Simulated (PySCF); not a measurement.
**LiI (SMILES [Li][I]): PBE0/STO-3G**

What is the vertical singlet–triplet gap of LiI at PBE0/STO-3G? The job is set up through a Python script.

The results are computed with PySCF 2.14.0.

18 further runs of the same task are left out: 5 that didn't finish, 13 set aside as unsound or not needed.

**Experimental background.**

Lithium iodide, free LiI molecule

The values below are compiled reference values for the diatomic molecule in the gas phase, not for the rock-salt solid. In the $X\,^1\Sigma^+$ ground state the equilibrium bond length from molecular spectroscopy is $2.392$ Å [2], given elsewhere as $2.39$ Å [3]. The rotational constant $B_e$ is $0.4432\ \mathrm{cm^{-1}}$ [2], which matches this bond length for $^{7}\mathrm{Li}^{127}\mathrm{I}$.

The harmonic wavenumber $\omega_e$ is $498.2\ \mathrm{cm^{-1}}$ [2], and the stretching wavenumber of $498\ \mathrm{cm^{-1}}$ tabulated elsewhere [1] is the same harmonic constant, not the observed fundamental. A calculated harmonic value compares directly with $\omega_e$; anharmonicity puts the observed fundamental lower, by roughly $7\ \mathrm{cm^{-1}}$.

For the electric dipole moment, the tabulated values are $7.39$ D [3], $7.428$ D [4] and $7.43$ D [5], a spread of about $0.04$ D. The lowest appears to be the dipole moment at the equilibrium bond length, whereas the other two correspond to the vibrational ground state, so the difference is largely one of definition.

The bond dissociation energy is $347\ \mathrm{kJ\,mol^{-1}}$ [6]. Spin-orbit coupling matters here, because it lowers the ground level of the free iodine atom much more than it lowers the closed-shell molecule. A calculation that omits it therefore overestimates the dissociation energy, by roughly $30\ \mathrm{kJ\,mol^{-1}}$. Zero-point vibration makes the dissociation energy at absolute zero smaller than the static well depth by a further $3\ \mathrm{kJ\,mol^{-1}}$ or so.

The nuclear quadrupole coupling constant $eqQ$ of $^{127}\mathrm{I}$ is tabulated as $-198.2$ MHz [8], and its magnitude as $198.15$ MHz [7]. Both are old values, and later measurements give a slightly smaller magnitude, by roughly 2 %, so these values should not be used to judge a calculated electric field gradient more closely than that.

Sources

[1] a printed reference work, on vibrational frequencies versus valence and coordination number
[2] a printed reference work, on spectroscopic constants of diatomic molecules
[3] a printed reference work, on thermodynamic properties and molecular dipole moments tables
[4] a printed reference work, on electric dipole moments of small molecules
[5] a printed reference work, on bond lengths and dipole moments of small molecules
[6] a printed reference work, on melting points, boiling points and bond dissociation energies
[7] a printed reference work, on nuclear quadrupole coupling in diatomic halides
[8] a printed reference work, on nuclear quadrupole coupling constants in molecules

The runs below aren't set against these values.

## (1) The system as given

LiI has 2 atoms, charge 0, and is taken as a singlet. As SMILES, `[Li][I]`. Geometry: the measured bond length.

Bond lengths: Li1–I2 2.392 Å.

## (2) The energy at PBE0/STO-3G

File job.py:

```python
from pyscf import gto, dft

mol = gto.Mole()
mol.atom = '''
Li       0.000000       0.000000       0.000000
I        0.000000       0.000000       2.391924
'''
mol.charge = 0
mol.verbose = 3
mol.spin = 0
mol.basis = 'sto-3g'
mol.max_memory = 1860
mol.build()

myscf = dft.RKS(mol, xc='pbe0')
myscf.conv_tol = 1e-10
myscf.grids.level = 5
myscf.kernel()
if not myscf.converged:
    myscf = myscf.newton().run(myscf.mo_coeff, myscf.mo_occ)

e_final = myscf.e_tot
print(f'total energy: {e_final:.8f} hartree')
```

Started as:

```bash
$ OMP_NUM_THREADS=1 python job.py
```

Log:

```text
converged SCF energy = -6860.02982042787
total energy: -6860.02982043 hartree
```

It took 1.8 s on 1 thread of Arm Neoverse V2, shared host; peak memory 0.22 GiB.

## (3) The triplet, same level

File job.py:

```python
from pyscf import gto, dft

mol = gto.M(
    atom='''
Li     0.000000     0.000000     0.000000
I      0.000000     0.000000     2.391924
''',
    basis='sto-3g',
    spin=2,
    verbose=3,
    max_memory=1860,
    charge=0,
)

mf = dft.UKS(mol, xc='pbe0')
mf.conv_tol = 1e-10
mf.grids.level = 5
mf.kernel()
if not mf.converged:
    mf = mf.newton().run(mf.mo_coeff, mf.mo_occ)

e_tot = mf.e_tot
print('Final energy', e_tot)
```

Started as:

```bash
$ OMP_NUM_THREADS=1 python job.py
```

Log:

```text
WARN: HOMO -0.177935825698468 >= LUMO -0.593505672450849

WARN: HOMO -0.0674724986729339 >= LUMO -0.166696850826069

WARN: HOMO -0.0530974024835108 >= LUMO -0.198489784633954

WARN: HOMO -0.0540089613255514 >= LUMO -0.197612593219426

WARN: HOMO -0.0537505914381236 >= LUMO -0.197948385201066

WARN: HOMO -0.0537504644146626 >= LUMO -0.197948406732653

WARN: HOMO -0.0537504790197873 >= LUMO -0.197948420680944

converged SCF energy = -6859.89097426058  <S^2> = 2.0002684  2S+1 = 3.0001789
Final energy -6859.890974260582
```

Wall time 2.5 s (1 thread of Arm Neoverse V2, shared host); peak memory 0.22 GiB.

## (4) What came out

At PBE0/STO-3G:

| quantity | value |
| --- | --- |
| singlet: total energy | -6860.02982 Eh |
| singlet: dipole moment | 4.34 D |
| singlet: HOMO energy | -4.77 eV |
| singlet: LUMO energy | -0.39 eV |
| singlet: HOMO–LUMO gap | 4.37 eV |
| triplet: total energy | -6859.89097 Eh |
| triplet: dipole moment | 5.62 D |
| triplet: HOMO energy (highest over α and β) | -1.46 eV |
| triplet: ⟨S²⟩ | 2.000 |
| vertical energy of the triplet above the singlet | 3.778 eV |

What this shows: At this shape the triplet lies 3.78 eV (365 kJ/mol) above the singlet. In a minimal basis such a difference can be off by several eV, whatever the method. Relativity is left out (singlet) although the molecule holds a heavy atom. Relativity is left out (triplet) although the molecule holds a heavy atom.
